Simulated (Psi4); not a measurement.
# PBE/pcseg-1 (sweep point 2) run of NClO (nitrosyl chloride)

Aim: the vertical singlet–triplet gap of NClO (nitrosyl chloride) at PBE/pcseg-1 (sweep point 2), from 2 runs. 

The calculation is run with Psi4 1.11.

**Experimental background.**

Nitrosyl chloride is a bent triatomic molecule in which nitrogen is the central atom, bonded to oxygen and to chlorine. The properties below refer to the gas and are compiled values from reference works.

The Cl–N–O angle is 113.3° in the r0 structure, which is an effective geometry for the ground vibrational level [6]. The rotational constants of that level are A0 = 2.849 cm⁻¹, B0 = 0.191 cm⁻¹ and C0 = 0.179 cm⁻¹ [6]. Since B0 and C0 differ by only 0.012 cm⁻¹ while A0 is some fifteen times larger, the molecule is a near-prolate asymmetric top. Its total dipole moment is 1.9 D [5], and its first ionisation energy is 10.87 ± 0.01 eV [4].

The enthalpy of formation of the gas from the elements is 51.71 kJ/mol at 298.15 K [1]; a second work lists the standard value as 51.7 kJ/mol [3]. For the ideal gas at 0 K it is 12.83 ± 0.2 kcal/mol [2], or about 54 kJ/mol. The difference of about 2 kJ/mol between the two temperatures is in line with the heat contents involved, as the elements together take up slightly more heat on warming than the compound does. Zero-point motion makes the 0 K enthalpy higher, by roughly 0.7 kcal/mol, than the static energy difference between the molecule and its elements.

Sources

[1] a printed reference work, on standard thermodynamic data of inorganic substances
[2] a printed reference work, on enthalpies of formation of small gas molecules
[3] a printed reference work, on standard thermodynamic properties of inorganic substances
[4] a printed reference work, on gas-phase ionization energies and ion thermochemistry of chlorine compounds
[5] a printed reference work, on dielectric and surface properties of inorganic substances
[6] a printed reference work, on rotational constants and geometry of small molecules

This is context; the session makes no direct comparison.

## Step 1: Starting point

NClO: 3 atoms, total charge 0, spin state singlet. As SMILES, `O=NCl`. The shape is that of a GFN2-xTB optimisation.

Bond lengths: O1–N2 1.163 Å, N2–Cl3 1.793 Å. Angles: O1–N2–Cl3 115.6°.

## Step 2: A single-point energy at PBE/pcseg-1 (sweep point 2)

input.inp

```
memory 1600 MB

molecule {
  0 1
  O      0.995450    -0.326040     0.512650
  N      0.005860    -0.551390    -0.056070
  Cl    -1.001310     0.877440    -0.456580
  symmetry c1
}

set {
  basis                pcseg-1
  puream               true
  scf_type             pk
  dft_radial_points    99
  dft_spherical_points 590
}

E, wfn = energy("pbe", return_wfn=True)
```

The run is started by

```bash
$ psi4 input.inp input.out -n 1
```

input.out, shortened:

```text
[...]
  Running in c1 symmetry.
[...]
  Nuclear repulsion =   89.088564070868415
[...]
  Multiplicity = 1
[...]
  Nalpha       = 16
  Nbeta        = 16
[...]
    Number of basis functions: 46
[...]
   @RKS iter   1:  -589.68676208194086   -1.16992e-01   7.91395e-03 ADIIS/DIIS
[...]
   @RKS iter   9:  -589.74355939551356   -2.03671e-08   4.12456e-07 DIIS
[...]
    Orbital Energies [Eh]
    ---------------------
    Doubly Occupied:
       1A   -100.659578     2A    -18.877420     3A    -14.175334
       4A     -9.186384     5A     -7.014623     6A     -7.006369
       7A     -7.002861     8A     -1.178313     9A     -0.806330
      10A     -0.622544    11A     -0.504139    12A     -0.493877
      13A     -0.466113    14A     -0.312860    15A     -0.296331
      16A     -0.259563
[...]
  @RKS Final Energy:  -589.74355939551356
   => Energetics <=
    Nuclear Repulsion Energy =             89.0885640708684150
    One-Electron Energy =                -989.2142726987109427
    Two-Electron Energy =                 353.6758368098393248
    DFT Exchange-Correlation Energy =     -43.2936875775103829
    Empirical Dispersion Energy =           0.0000000000000000
    VV10 Nonlocal Energy =                  0.0000000000000000
    Total Energy =                       -589.7435593955135573
[...]
 Multipole Moments:
 ------------------------------------------------------------------------------------
     Multipole            Electronic (a.u.)      Nuclear  (a.u.)        Total (a.u.)
 ------------------------------------------------------------------------------------
 L = 1.  Multiply by 2.5417464519 to convert [e a0] to [Debye]
 Dipole X            :         -0.5712698            0.7178523            0.1465825
 Dipole Y            :          0.4573422           -0.5561057           -0.0987635
 Dipole Z            :          0.0000000            0.0000000            0.0000000
 Magnitude           :                                                    0.1767503
[...]
```

Run time: 6.6 s. Hardware: 1 thread of AMD EPYC 7R43 (Zen 3), shared host; peak memory 0.41 GiB.

## Step 3: The triplet, same level

input.dat

```
memory 1.6 GB

molecule molecule1 {
  0 3
  O      0.995450    -0.326040     0.512650
  N      0.005860    -0.551390    -0.056070
  Cl    -1.001310     0.877440    -0.456580
  symmetry c1
}

set reference uks
set puream true
set scf_type pk
set dft_radial_points 99
set dft_spherical_points 590
set maxiter 150

e_tot, wfn = energy('pbe/pcseg-1', return_wfn=True)
```

The run is started by

```bash
$ psi4 -i input.dat -o output.dat -n 1
```

output.dat, shortened:

```text
[...]
  Running in c1 symmetry.
[...]
  Nuclear repulsion =   89.088564070868415
[...]
  Multiplicity = 3
[...]
  Nalpha       = 17
  Nbeta        = 15
[...]
    Number of basis functions: 46
[...]
   @UKS iter   1:  -589.57250335073309   -2.73296e-03   9.52388e-03 ADIIS/DIIS
[...]
   @UKS iter  10:  -589.66851168119831   -7.36986e-09   5.29568e-07 DIIS
[...]
   @S^2 Observed:                2.003313817E+00
[...]
    Orbital Energies [Eh]
    ---------------------
    Alpha Occupied:
       1A   -100.696071     2A    -18.866761     3A    -14.133572
       4A     -9.218685     5A     -7.054223     6A     -7.034893
       7A     -7.034366     8A     -1.166824     9A     -0.827524
      10A     -0.632919    11A     -0.515800    12A     -0.485541
      13A     -0.475888    14A     -0.325508    15A     -0.316162
      16A     -0.293103    17A     -0.174852
    Alpha Virtual:
      18A     -0.093273    19A      0.215521    20A      0.280294
      21A      0.321132    22A      0.324478    23A      0.369805
      24A      0.488922    25A      0.519031    26A      0.562258
[...]
  @UKS Final Energy:  -589.66851168119831
   => Energetics <=
    Nuclear Repulsion Energy =             89.0885640708684150
    One-Electron Energy =                -989.0344837819886834
    Two-Electron Energy =                 353.6010467961016275
    DFT Exchange-Correlation Energy =     -43.3236387661796272
    Empirical Dispersion Energy =           0.0000000000000000
    VV10 Nonlocal Energy =                  0.0000000000000000
    Total Energy =                       -589.6685116811983107
[...]
 Multipole Moments:
 ------------------------------------------------------------------------------------
     Multipole            Electronic (a.u.)      Nuclear  (a.u.)        Total (a.u.)
 ------------------------------------------------------------------------------------
 L = 1.  Multiply by 2.5417464519 to convert [e a0] to [Debye]
 Dipole X            :         -0.8433761            0.7178523           -0.1255238
 Dipole Y            :          0.6446832           -0.5561057            0.0885775
 Dipole Z            :         -0.0000000            0.0000000           -0.0000000
 Magnitude           :                                                    0.1536301
[...]
```

Run time: 9.6 s. Hardware: 1 thread of AMD EPYC 7R43 (Zen 3), shared host; peak memory 0.41 GiB.

## Step 4: Outcome

Level: PBE/pcseg-1 (sweep point 2).

```
                                        quantity          value
                           singlet: total energy  -589.74356 Eh
                          singlet: dipole moment         0.45 D
                            singlet: HOMO energy       -7.06 eV
                            singlet: LUMO energy       -4.65 eV
                          singlet: HOMO–LUMO gap        2.41 eV
                           triplet: total energy  -589.66851 Eh
                          triplet: dipole moment         0.39 D
     triplet: HOMO energy (highest over α and β)       -4.76 eV
                                   triplet: ⟨S²⟩          2.003
vertical energy of the triplet above the singlet       2.042 eV
```

At this shape the triplet lies 2.04 eV (197 kJ/mol) above the singlet.
